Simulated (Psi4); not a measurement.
# AsH3 (arsine) at CCSD/cc-pVTZ

What is the vertical ionisation energy of AsH3 (arsine) at CCSD/cc-pVTZ? 

Program for the calculation: Psi4 1.11.

3 further runs of the same task are left out: 3 set aside as unsound or not needed.

**Experimental background.**

The values below, all compiled in reference works, refer to gaseous AsH₃ unless AsD₃ is named. The equilibrium As–H distance from microwave and infrared spectroscopy is 1.511 Å, with an equilibrium H–As–H angle of 92.1° [7]; this geometry is the direct counterpart of an optimised structure. Other compiled distances are 152 pm [6] and 1.5192 ± 0.002 Å, the latter being the lower end of a reported range [5]. Other values for the angle are 91.8° [8] and 91.6° [9]. A rotational constant of 3.723 cm⁻¹ is also listed [15], but it is an old value and lies below the usual B₀, near 3.75 cm⁻¹. The dipole moment is given as 0.22 D [13], which agrees with the usual value, and as 0.20 D [14], which is slightly low. The ⁷⁵As quadrupole coupling constant e²Qq is −160.1 ± 0.4 MHz in AsH₃ and −165.9 ± 0.4 MHz in AsD₃ [13]. Both are old values, and later work on AsH₃ gives a magnitude larger by roughly 2 to 3 MHz, well outside the quoted uncertainty.

The fundamentals of AsH₃ are listed as ν₁ = 2116, ν₂ = 905, ν₃ = 2123 and ν₄ = 1003 cm⁻¹ [13]. A second set, from infrared and Raman spectra of the gas, has ν₁ = 2122, ν₂ = 906 and ν₄ = 1005 cm⁻¹ [12]. For ν₁ the lower value is the closer to modern work, while both values of ν₄ are a few cm⁻¹ too high. For AsD₃ the fundamentals are ν₁ = 1523, ν₂ = 660, ν₃ = 1529 and ν₄ = 714 cm⁻¹ [13]. Anharmonicity matters most for the stretches: harmonic frequencies should lie above the observed ones by roughly 90 cm⁻¹ in AsH₃ and by about half as much in AsD₃. Ultraviolet photoelectron spectroscopy gives two sets of energies for ionisation from the 2a₁ orbital, which leaves the ion in its ²A₁ state. The adiabatic values are 9.89 ± 0.01 and 10.06 ± 0.03 eV, and the vertical ones 10.51 ± 0.01 and 10.58 ± 0.02 eV [11]. The adiabatic pair thus differs by 0.17 eV, far more than the stated uncertainties. For the ²E ion state the adiabatic and vertical energies are 11.9 ± 0.1 and 12.9 ± 0.1 eV [11]. The ultraviolet absorption of the neutral molecule has a maximum at 183 nm [10]. The enthalpy of formation from the elements at 298 K is 15.88 kcal/mol [1], also given as 15.9 kcal/mol [2]; at 0 K it is 17.70 kcal/mol [3]. The standard molar entropy at 298.15 K is 222.78 J/(mol K) [4]. The dissociation energy of the H₂As–H bond is listed as 319.2 kJ/mol [10], which is best read as a bond enthalpy near room temperature. A static well depth would be higher by roughly 20 kJ/mol, mainly because zero-point energy is lost when the bond breaks.

Sources

[1] a printed reference work, on standard thermochemical properties of inorganic compounds
[2] a printed reference work, on standard thermodynamic properties of elements and inorganic compounds
[3] a printed reference work, on standard thermochemical data for arsenic and barium compounds
[4] a printed reference work, on thermodynamic functions of common elements and compounds
[5] a printed reference work, on bonding and structure of organoarsenic and organoantimony compounds
[6] a printed reference work, on bonding and hybridisation in main-group hydrides
[7] a printed reference work, on gas-phase structures of small inorganic molecules
[8] a printed reference work, on bond lengths and angles of gas-phase molecules
[9] a printed reference work, on XH stretching frequencies of simple hydrides
[10] a printed reference work, on structure and properties of AH3 type molecules
[11] a printed reference work, on ultraviolet photoelectron ionization energies of small molecules
[12] a printed reference work, on spectroscopy and analysis of organoarsenic and related compounds
[13] a printed reference work, on properties of arsenic, antimony and bismuth trihydrides
[14] a printed reference work, on dipole moments and liquid properties of inorganic substances
[15] a printed reference work, on rotational constants and geometries of four-atomic molecules

The runs below aren't set against these values.

## (1) The molecule

AsH3: 4 atoms, total charge 0, spin state singlet. SMILES: `[AsH3]`. The shape is that of a PBE0-D4/def2-TZVP optimisation.

Bond lengths: As1–H2 1.522 Å, As1–H3 1.522 Å, As1–H4 1.522 Å. Angles: H2–As1–H3 92.0°, H2–As1–H4 92.0°, H3–As1–H4 92.0°.

## (2) A single-point energy at CCSD/cc-pVTZ

Contents of job.in:

```
memory 1600 mb

molecule system {
  0 1
  As    -0.215800     0.487600    -0.346000
  H      0.349900     0.630300     1.059400
  H     -1.068000    -0.705500     0.061100
  H      0.933900    -0.412500    -0.774500
  symmetry c1
}

set globals {
  basis           cc-pVTZ
  puream          true
  e_convergence   1e-09
  d_convergence   1e-08
  scf_type        pk
  num_frozen_docc 9
}

result, w = energy("ccsd", return_wfn=True)
print_variables()
```

On the command line:

```bash
$ psi4 -i job.in -o job.out -n 1
```

job.out:

```text
[...]
  Running in c1 symmetry.
[...]
  Nuclear repulsion =   35.153177936618192
[...]
  Multiplicity = 1
[...]
  Nalpha       = 18
  Nbeta        = 18
[...]
    Number of basis functions: 85
[...]
   @RHF iter   1: -2235.12870006733010   -2.94741e+00   2.13088e-02 ADIIS/DIIS
[...]
   @RHF iter  10: -2235.97338561422157    4.54747e-13   3.76173e-09 DIIS
[...]
    Orbital Energies [Eh]
    ---------------------
    Doubly Occupied:
       1A   -432.571805     2A    -56.296153     3A    -50.140825
       4A    -50.140825     5A    -50.140171     6A     -8.018915
       7A     -5.873308     8A     -5.873308     9A     -5.869756
      10A     -2.107643    11A     -2.107643    12A     -2.103238
      13A     -2.103238    14A     -2.100361    15A     -0.830167
      16A     -0.494782    17A     -0.494777    18A     -0.381575
[...]
  @RHF Final Energy: -2235.97338561422157
   => Energetics <=
    Nuclear Repulsion Energy =             35.1531779366181922
    One-Electron Energy =               -3186.9561448102899703
    Two-Electron Energy =                 915.8295812594503786
    Total Energy =                      -2235.9733856142211152
[...]
 Multipole Moments:
 ------------------------------------------------------------------------------------
     Multipole            Electronic (a.u.)      Nuclear  (a.u.)        Total (a.u.)
 ------------------------------------------------------------------------------------
 L = 1.  Multiply by 2.5417464519 to convert [e a0] to [Debye]
 Dipole X            :         -0.8252875            0.8719188            0.0466312
 Dipole Y            :          1.8647803           -1.9702011           -0.1054208
 Dipole Z            :         -1.3231788            1.3979791            0.0748004
 Magnitude           :                                                    0.1374158
[...]
      * MP2 total energy                      = -2236.205099511609205
[...]
      * CCSD total energy                     = -2236.228133142561546
[...]
```

Run time: 48 s. Hardware: 1 thread of Intel Xeon Platinum 8259CL at 2.50GHz (Skylake/Cascade Lake), shared host; peak memory 1.1 GiB.

## (3) The doublet cation, same level

Contents of run.py:

```python
import psi4

psi4.set_memory(1600000000)
psi4.set_num_threads(1)
psi4.core.set_output_file('psi4.out', False)

mol = psi4.geometry("""
1 2
As    -0.215800     0.487600    -0.346000
H      0.349900     0.630300     1.059400
H     -1.068000    -0.705500     0.061100
H      0.933900    -0.412500    -0.774500
units angstrom
symmetry c1
no_reorient
no_com
""")

psi4.set_options({
    'reference': 'uhf',
    'puream': True,
    'e_convergence': 1e-09,
    'd_convergence': 1e-08,
    'scf_type': 'pk',
    'num_frozen_docc': 9,
    'maxiter': 200,
})

e_tot, wfn = psi4.energy('ccsd/cc-pVTZ', molecule=mol, return_wfn=True)
print(f'ccsd/cc-pVTZ energy: {e_tot:.10f} Eh')
for k, v in sorted(psi4.core.scalar_variables().items()):
    print(f'{k:45s} {v:18.10f}')
```

On the command line:

```bash
$ python run.py
```

psi4.out:

```text
[...]
  Running in c1 symmetry.
[...]
  Nuclear repulsion =   35.153177936618192
[...]
  Multiplicity = 2
[...]
  Nalpha       = 18
  Nbeta        = 17
[...]
    Number of basis functions: 85
[...]
   @UHF iter   1: -2235.01121106056007   -2.82992e+00   1.95434e-02 DIIS/ADIIS
[...]
   @UHF iter  12: -2235.62737434322935   -2.31921e-11   7.96618e-09 DIIS
[...]
   @S^2 Observed:                7.551004306E-01
[...]
    Orbital Energies [Eh]
    ---------------------
    Alpha Occupied:
       1A   -432.909483     2A    -56.631605     3A    -50.478642
       4A    -50.475582     5A    -50.475582     6A     -8.356590
       7A     -6.215920     8A     -6.206593     9A     -6.206593
      10A     -2.442536    11A     -2.442536    12A     -2.442530
      13A     -2.436995    14A     -2.436995    15A     -1.150153
      16A     -0.780522    17A     -0.780517    18A     -0.745589
    Alpha Virtual:
      19A     -0.127102    20A     -0.127099    21A     -0.078649
      22A      0.061665    23A      0.066828    24A      0.066829
      25A      0.102778    26A      0.118150    27A      0.118150
[...]
  @UHF Final Energy: -2235.62737434322935
   => Energetics <=
    Nuclear Repulsion Energy =             35.1531779366181922
    One-Electron Energy =               -3175.2465817448810412
    Two-Electron Energy =                 904.4660294650335572
    Total Energy =                      -2235.6273743432293486
  UHF NO Occupations:
  HONO-2 :   16  A 1.9996938
  HONO-1 :   17  A 1.9981273
[...]
 Multipole Moments:
 ------------------------------------------------------------------------------------
     Multipole            Electronic (a.u.)      Nuclear  (a.u.)        Total (a.u.)
 ------------------------------------------------------------------------------------
 L = 1.  Multiply by 2.5417464519 to convert [e a0] to [Debye]
 Dipole X            :         12.7167350          -13.0496927           -0.3329577
 Dipole Y            :        -28.7332714           29.4855857            0.7523143
 Dipole Z            :         20.3891930          -20.9230477           -0.5338546
 Magnitude           :                                                    0.9807336
[...]
      * MP2 total energy                      = -2235.824614434125579
[...]
      * CCSD total energy                     = -2235.847575841021353
```

The script printed:

```text
ccsd/cc-pVTZ energy: -2235.8475758410 Eh
CC D1 DIAGNOSTIC                                    0.0000000000
CC D2 DIAGNOSTIC                                    0.0000000000
CC NEW D1 DIAGNOSTIC                                0.0000000000
CC T1 DIAGNOSTIC                                    0.0149543746
CCSD CORRELATION ENERGY                            -0.2202014978
CCSD DOUBLES ENERGY                                -0.2202014978
CCSD ITERATIONS                                    15.0000000000
CCSD OPPOSITE-SPIN CORRELATION ENERGY              -0.1736525067
CCSD SAME-SPIN CORRELATION ENERGY                  -0.0465489910
CCSD SINGLES ENERGY                                 0.0000000000
CCSD TOTAL ENERGY                               -2235.8475758410
CURRENT CORRELATION ENERGY                         -0.2202014978
CURRENT ENERGY                                  -2235.8475758410
CURRENT REFERENCE ENERGY                        -2235.6273743432
DD SOLVATION ENERGY                                 0.0000000000
HF KINETIC ENERGY                                2235.6027633357
HF POTENTIAL ENERGY                             -4471.2301376789
HF TOTAL ENERGY                                 -2235.6273743432
HF VIRIAL RATIO                                     2.0000110087
MP2 CORRELATION ENERGY                             -0.1972400909
MP2 DOUBLES ENERGY                                 -0.1972400909
MP2 OPPOSITE-SPIN CORRELATION ENERGY               -0.1507093011
MP2 SAME-SPIN CORRELATION ENERGY                   -0.0465307898
MP2 SINGLES ENERGY                                 -0.0000000000
MP2 TOTAL ENERGY                                -2235.8246144341
NUCLEAR REPULSION ENERGY                           35.1531779366
ONE-ELECTRON ENERGY                             -3175.2465817449
PCM POLARIZATION ENERGY                             0.0000000000
PE ENERGY                                           0.0000000000
SCF ITERATION ENERGY                            -2235.6273743432
SCF ITERATIONS                                     12.0000000000
SCF TOTAL ENERGY                                -2235.6273743432
TWO-ELECTRON ENERGY                               904.4660294650
```

Run time: 76 s. Hardware: 1 thread of Intel Xeon Platinum 8259CL at 2.50GHz (Skylake/Cascade Lake), shared host; peak memory 1.1 GiB.

## (4) Results

Level: CCSD/cc-pVTZ, 9 core orbitals frozen.

| quantity | value |
| --- | --- |
| singlet AsH3: total energy | -2236.22813 Eh |
| singlet AsH3: HOMO energy (Hartree–Fock orbitals) | -10.38 eV |
| singlet AsH3: LUMO energy (Hartree–Fock orbitals) | 3.57 eV |
| singlet AsH3: HOMO–LUMO gap (Hartree–Fock orbitals) | 13.96 eV |
| singlet AsH3: correlation energy (9 core orbitals frozen) | -254.7 mEh |
| singlet AsH3: T1 diagnostic | 0.011 |
| doublet cation: total energy | -2235.84758 Eh |
| doublet cation: HOMO energy (Hartree–Fock orbitals) (highest over α and β) | -20.29 eV |
| doublet cation: LUMO energy (Hartree–Fock orbitals) (lowest over α and β) | -8.56 eV |
| doublet cation: correlation energy (9 core orbitals frozen) | -220.2 mEh |
| doublet cation: ⟨S²⟩ of the reference determinant | 0.755 |
| doublet cation: T1 diagnostic | 0.015 |
| vertical ionisation energy (to the doublet cation) | 10.355 eV |

What this shows: Removing an electron at fixed nuclei costs 10.36 eV (239 kcal/mol).
